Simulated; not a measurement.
**One shape, several levels: SiH3 (silyl radical)**

Aim: a comparison of 6 runs (U-r2SCAN0/3-21G, U-wB97X/3-21G, U-r2SCAN/6-31G*, UPBE0/6-31G*, UMP2/3-21G, UCCSD/6-31G*) of SiH3 (silyl radical). 

The results are computed with an electronic-structure code.

61 further runs of the same task are left out: 61 set aside as unsound or not needed.

**Experimental background.**

The silyl radical is a pyramid of $C_{3v}$ symmetry with three Si–H bonds and an unpaired electron in a silicon orbital of mixed 3s and 3p character; the values below are compiled ones from reference works. The 3p part of that orbital appears in ESR of the radical isolated in krypton, where the $^{29}\mathrm{Si}$ anisotropic coupling constant $B$ has a magnitude of $24$ G [5]. The isotropic $^{1}\mathrm{H}$ coupling of the matrix-trapped radical is $8.1$ G [6]. In krypton the radical rotates, and the observed $g_\perp = 2.005$ and $g_\parallel = 2.007$ [5] are motional averages, not the principal values of a fixed molecule.

The pyramid inverts through a planar form, and its umbrella mode $\nu_2$ ($A_1$) lies at $727.9\ \mathrm{cm^{-1}}$ in the gas [4]. This is an anharmonic interval in a double-well potential, so a harmonic frequency computed at the pyramidal minimum should lie above it.

For the energy of the bonds, the enthalpy of formation of the gas at $298$ K is given as $205.4 \pm 13$ kJ/mol [1] and as $200.4 \pm 2.5$ kJ/mol [2], which agree within their uncertainties. The $\mathrm{H_2Si{-}H}$ dissociation energy is listed as $268$ kJ/mol [3], which is low against the usual value of about $290$ kJ/mol and is doubtful as a benchmark. Adding an electron to the half-filled orbital releases $1.406$ eV, the electron affinity [3].

Sources

[1] a printed reference work, on heats of formation of free radicals
[2] a printed reference work, on enthalpies of formation of free radicals
[3] a printed reference work, on structure and properties of AH3 type molecules
[4] a printed reference work, on vibrational frequencies of pyramidal XH3 molecules
[5] a printed reference work, on ESR of matrix-isolated Group IV hydride radicals
[6] a printed reference work, on EPR hyperfine couplings of small inorganic radicals

This is context; the session makes no direct comparison.

### 1 The molecule

The species is SiH3 (4 atoms), meant as a doublet with charge 0. As SMILES, `[SiH3]`. The H2–Si1 distance was set to 2.897 Å, away from the relaxed value. At this shape a bond of the SMILES string is far longer than usual.

Bond lengths: Si1–H3 1.449 Å, Si1–H4 1.448 Å. Angles: H3–Si1–H4 115.3°.

### 2 The energy at U-r2SCAN0/3-21G (run 1)

job.yaml reads:

```yaml
crystal:
  periodic: [false, false, false]
  atoms:
    - {symbol: Si, position_ang: [-0.173985, -0.699571, -1.335804]}
    - {symbol: H, position_ang: [0.587110, 0.661780, 1.105640]}
    - {symbol: H, position_ang: [-0.575505, -2.082261, -1.177324]}
    - {symbol: H, position_ang: [-0.979255, 0.078039, -2.254654]}
basis:
  gaussian:
    orbitals: 3-21G.json
magnetization:
  spin_polarized: true
  initial_magnetization: 1
hamiltonian:
  xc: {name: r2SCAN0}
accuracy: high
```

The basis set 3-21G is read from a file made from the Basis Set Exchange's data (not shown).

Started as:

```
dft run job.yaml --threads 1 --pin off --max-ram 2610MiB --events-out events.jsonl --progress --plain --runs-dir runs
```

Standard output:

```text
Warning: RAYON_NUM_THREADS=1 ignored (pool sized by the plan → 1); use --threads N
Functional definition: r2SCAN0
  name "r2SCAN0"
  parameter a = 0.25
  parameter k0 = 0.174
  parameter k1 = 0.065
  parameter a1 = 4.9479
  exchange = (1 - a)*r2scan_x(k0 = k0, k1 = k1, a1 = a1) + a*exact_x
  correlation = r2scan_c
370 factors; integrals over basis functions are off by at most 3.8e-9 eV
mean field evaluation 1: about -7877.3353 eV, gradient 3.6e0 eV
mean field evaluation 2: about -7877.3894 eV, gradient 4.9e0 eV
mean field evaluation 4: about -7877.9976 eV, gradient 1.2e0 eV
mean field evaluation 8: about -7878.0928 eV, gradient 1.6e-2 eV
mean field evaluation 16: about -7878.0928 eV, gradient 2.6e-4 eV
mean field evaluation 32: about -7877.4987 eV, gradient 9.9e-1 eV
mean field -7878.09279755 eV, -289.5145703470 hartree, gradient 6.1e-8 eV, S^2 1.231631; 4 other end points of the search recorded, 0 dependent functions left out
reference -7878.09279871 eV, -289.5145703894 hartree; 9, 8 occupied and 10, 11 virtual orbitals, 370 factors
Total energy: -7878.09279871 eV, -289.5145703894 hartree
```

Wall time 5.7 s (1 thread of Arm Neoverse V2, shared host); peak memory 0.17 GiB.

### 3 The energy at U-wB97X/3-21G (run 2)

run.yaml reads:

```yaml
crystal:
  periodic: [false, false, false]
  atoms:
    - {symbol: Si, position_ang: [-0.173985, -0.699571, -1.335804]}
    - {symbol: H, position_ang: [0.587110, 0.661780, 1.105640]}
    - {symbol: H, position_ang: [-0.575505, -2.082261, -1.177324]}
    - {symbol: H, position_ang: [-0.979255, 0.078039, -2.254654]}
basis:
  gaussian:
    orbitals: 3-21G.json
magnetization:
  spin_polarized: true
  initial_magnetization: 1
hamiltonian:
  xc: {name: wB97X}
accuracy: high
```

The basis set 3-21G is read from a file made from the Basis Set Exchange's data (not shown).

Started as:

```
dft run run.yaml --threads 1 --pin off --max-ram 2610MiB --events-out events.jsonl --progress --plain --runs-dir runs
```

Standard output, shortened:

```text
Warning: RAYON_NUM_THREADS=1 ignored (pool sized by the plan → 1); use --threads N
Functional definition: wB97X
  name "wB97X"
[...]
      + exact_x_lr(omega)
[...]
      + integral(e_c_pw_opposite_spin*poly(b97_u_opposite, 1, cos1, cos2, cos3, cos4))
370 factors; integrals over basis functions are off by at most 3.8e-9 eV
158 factors; integrals over basis functions are off by at most 1.8e-9 eV
[...]
mean field -7878.78091873 eV, -289.5398583337 hartree, gradient 2.3e-8 eV, S^2 1.148331; 3 other end points of the search recorded, 0 dependent functions left out
reference -7878.78091723 eV, -289.5398582785 hartree; 9, 8 occupied and 10, 11 virtual orbitals, 370 factors
Total energy: -7878.78091723 eV, -289.5398582785 hartree
```

Run time: 8.4 s. Hardware: 1 thread of Arm Neoverse V2, shared host; peak memory 0.3 GiB.

Runs 3 to 5 aren't shown in full; the table further down has their settings and results.

### 4 A single-point energy at UCCSD/6-31G(d) (spherical functions) (run 6)

molecule.yaml reads:

```yaml
crystal:
  periodic: [false, false, false]
  atoms:
    - {symbol: Si, position_ang: [-0.173985, -0.699571, -1.335804]}
    - {symbol: H, position_ang: [0.587110, 0.661780, 1.105640]}
    - {symbol: H, position_ang: [-0.575505, -2.082261, -1.177324]}
    - {symbol: H, position_ang: [-0.979255, 0.078039, -2.254654]}
basis:
  gaussian: {orbitals: 6-31G_st_-spherical.json}
scf: {omitted_lower_state_checks: [cluster_reference, increment]}
correlation: {method: ccsd, frozen_orbitals: {H: 0, Si: 5}}
magnetization: {spin_polarized: true, initial_magnetization: 1}
accuracy: high
```

The basis set 6-31G* is read from a file made from the Basis Set Exchange's data (not shown).

Started as:

```
dft run molecule.yaml --threads 1 --pin off --max-ram 2610MiB --events-out events.jsonl --progress --plain --runs-dir runs
```

Standard output:

```text
Warning: RAYON_NUM_THREADS=1 ignored (pool sized by the plan → 1); use --threads N
[... 13 lines left out ...]
5 core orbitals not correlated: weight in the atoms' cores, before any rotation towards them, 1.000 or more for the frozen orbitals, at most 0.000 for the correlated occupied ones
[... 45 lines left out ...]
Total energy: -7907.02684459 eV, -290.5778769634 hartree
Checks for a lower state left out: cluster_reference, increment
```

It took 0.34 s on 1 thread of Arm Neoverse V2, shared host.

### 5 All runs side by side

| run | level | frozen core orbitals | energy (Eh) | ⟨S²⟩ | wall time |
| --- | --- | --- | --- | --- | --- |
| 1 | U-r2SCAN0/3-21G | – | -289.514570 | 1.232 | 5.7 s |
| 2 | U-wB97X/3-21G | – | -289.539858 | 1.148 | 8.4 s |
| 3 | U-r2SCAN/6-31G* (spherical functions) | – | -291.054100 | 1.178 | 4.5 s |
| 4 | UPBE0/6-31G* (spherical functions) | – | -290.953541 | 1.147 | 2.6 s |
| 5 | UMP2/3-21G | 5 | -289.017666 | 1.642 | 0.14 s |
| 6 | UCCSD/6-31G* (spherical functions) | 5 | -290.577877 | 1.331 | 0.34 s |

### 6 Results

| quantity | value |
| --- | --- |
| run 6: total energy | -290.57788 Eh |
| run 6: correlation energy (5 core orbitals frozen) | -82.5 mEh |
| run 6: ⟨S²⟩ of the reference determinant | 1.331 |
| run 6: T1 diagnostic | 0.052 |

Totals of different functionals can't be ranked against each other. Spin contamination of the reference: run 5 ⟨S²⟩ = 1.64, run 6 ⟨S²⟩ = 1.33, run 1 ⟨S²⟩ = 1.23, run 3 ⟨S²⟩ = 1.18, run 2 ⟨S²⟩ = 1.15, run 4 ⟨S²⟩ = 1.15. Where it is this large, the reference is a mixture of spin states, and values that rest on it are in doubt. All runs together took 22 s, the longest 8.4 s.
